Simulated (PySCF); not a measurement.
**GeH3Cl (chlorogermane) at BHLYP/def2-TZVP**

What is the energy change on altering one bond length of GeH3Cl (chlorogermane) at BHLYP/def2-TZVP? 

Program for the calculation: PySCF 2.14.0.

2 further runs of the same task are left out: 2 set aside as unsound or not needed.

**Experimental background.**

The values here refer to the free GeH₃Cl molecule, a symmetric top of C₃ᵥ symmetry, and all are compiled values from reference works. The Ge–Cl bond length is 2.150 Å, from infrared and microwave spectroscopy of the gas [3]. The total electric dipole moment in the gas phase is 2.13 ± 0.02 D [2].

Vibrational spectroscopy of the gas gives all six fundamentals, three of species a₁ and three doubly degenerate ones of species e. The Ge–H stretches lie at 2121 cm⁻¹ (ν₁, a₁) and 2129.1 cm⁻¹ (ν₄, e) [1]. The GeH₃ deformations follow at 848 cm⁻¹ (ν₂, a₁) and 874.7 cm⁻¹ (ν₅, e), and the GeH₃ rock at 603.9 cm⁻¹ (ν₆, e) [1]. The lowest fundamental, mainly the Ge–Cl stretch, is at 423 cm⁻¹ (ν₃, a₁) [1]. The two Ge–H stretches are thus only about 8 cm⁻¹ apart, with the degenerate one higher, while the two deformations differ by about 27 cm⁻¹ in the same order.

These are observed fundamentals, and anharmonicity places the two Ge–H stretches some tens of cm⁻¹ below the corresponding harmonic frequencies, with much smaller effects expected for the Ge–Cl stretch. The compiled values suit a general check of a calculation better than a fine test.

Sources

[1] a printed reference work, on vibrational frequencies of small polyatomic molecules
[2] a printed reference work, on gas-phase electric dipole moments of inorganic molecules
[3] a printed reference work, on gas-phase molecular structures, bond lengths and angles

This is context; the session makes no direct comparison.

**1. The system as given**

GeH3Cl: 5 atoms, total charge 0, spin state singlet. SMILES: `[Cl][GeH3]`. Geometry: relaxed at PBE0-D4/def2-TZVP.

Bond lengths: Cl1–Ge2 2.155 Å, Ge2–H3 1.532 Å, Ge2–H4 1.532 Å, Ge2–H5 1.532 Å. Angles: Cl1–Ge2–H3 107.1°, Cl1–Ge2–H4 107.1°, Cl1–Ge2–H5 107.1°, H3–Ge2–H4 111.7°, H3–Ge2–H5 111.7°, H4–Ge2–H5 111.7°.

**2. A single-point energy at BHLYP/def2-TZVP**

job.py reads:

```python
# [Cl][GeH3]
from pyscf import gto, dft

mol = gto.M(
    atom=[
    ('Cl', (-1.875800, -0.025100, 0.641300)),
    ('Ge', (0.161800, -0.013900, -0.060600)),
    ('H', (0.160400, 0.656200, -1.438100)),
    ('H', (0.619000, -1.473700, -0.140600)),
    ('H', (0.984500, 0.782900, 0.956700)),
],
    basis='def2-tzvp',
    max_memory=1860,
    verbose=3,
    charge=0,
)

myscf = dft.RKS(mol)
myscf.xc = 'bhandhlyp'
myscf.grids.level = 5
myscf.conv_tol = 1e-10
myscf.kernel()
if not myscf.converged:
    myscf = myscf.newton().run(myscf.mo_coeff, myscf.mo_occ)

e_tot = myscf.e_tot
print('E(%s) = %.9f' % ('BHLYP', e_tot))
```

The run is started by

```console
$ OMP_NUM_THREADS=1 python job.py
```

Output:

```text
converged SCF energy = -2539.02937707109
E(BHLYP) = -2539.029377071
```

Run time: 19 s. Hardware: 1 thread of Intel Xeon at 2.70GHz, shared host; peak memory 0.53 GiB.

**3. The distorted shape**

job.py reads:

```python
from pyscf import gto, dft

mol = gto.Mole()
mol.atom = '''
Cl    -2.863033    -0.981253    -0.579451
Ge    -0.825433    -0.970053    -1.281351
H     -0.826833    -0.299953    -2.658851
H     -0.368233    -2.429853    -1.361351
H      0.984500     0.782900     0.956700
'''
mol.basis = 'def2-tzvp'
mol.verbose = 3
mol.max_memory = 1860
mol.charge = 0
mol.build()

mf = dft.RKS(mol)
mf.xc = 'bhandhlyp'
mf.grids.level = 5
mf.conv_tol = 1e-10
mf.kernel()
if not mf.converged:
    mf = mf.newton().run(mf.mo_coeff, mf.mo_occ)

energy = mf.e_tot
print('E = %.10f Eh' % energy)
```

The run is started by

```console
$ OMP_NUM_THREADS=1 python job.py
```

Output:

```text
converged SCF energy = -2538.85336554671
E = -2538.8533655467 Eh
```

It took 17 s on 1 thread of Intel Xeon at 2.70GHz, shared host; peak memory 0.53 GiB.

**4. Summary of results**

Level: BHLYP/def2-TZVP.

```
                                                          quantity           value
                                         first shape: total energy  -2539.02938 Eh
                                        first shape: dipole moment          2.05 D
                                          first shape: HOMO energy       -10.03 eV
                                          first shape: LUMO energy         0.65 eV
                                        first shape: HOMO–LUMO gap        10.67 eV
                                     distorted shape: total energy  -2538.85337 Eh
                                    distorted shape: dipole moment          2.76 D
                                      distorted shape: HOMO energy        -7.38 eV
                                      distorted shape: LUMO energy        -3.66 eV
                                    distorted shape: HOMO–LUMO gap         3.72 eV
energy change with the Ge2–H5 bond stretched from 1.532 to 3.370 Å        4.790 eV
```

**Reading.** One bond (distorted shape) is far stretched, which a spin-restricted single reference describes badly; a broken-symmetry solution may lie lower. With the Ge2–H5 bond stretched from 1.532 to 3.370 Å the energy rises by 4.79 eV (462 kJ/mol). The first shape isn't relaxed at this level, so the change isn't measured from a minimum. A restricted reference can't describe the breaking bond well at this length. Mulliken charges (first shape) run from -0.35 on Cl1 to +0.32 on Ge2.
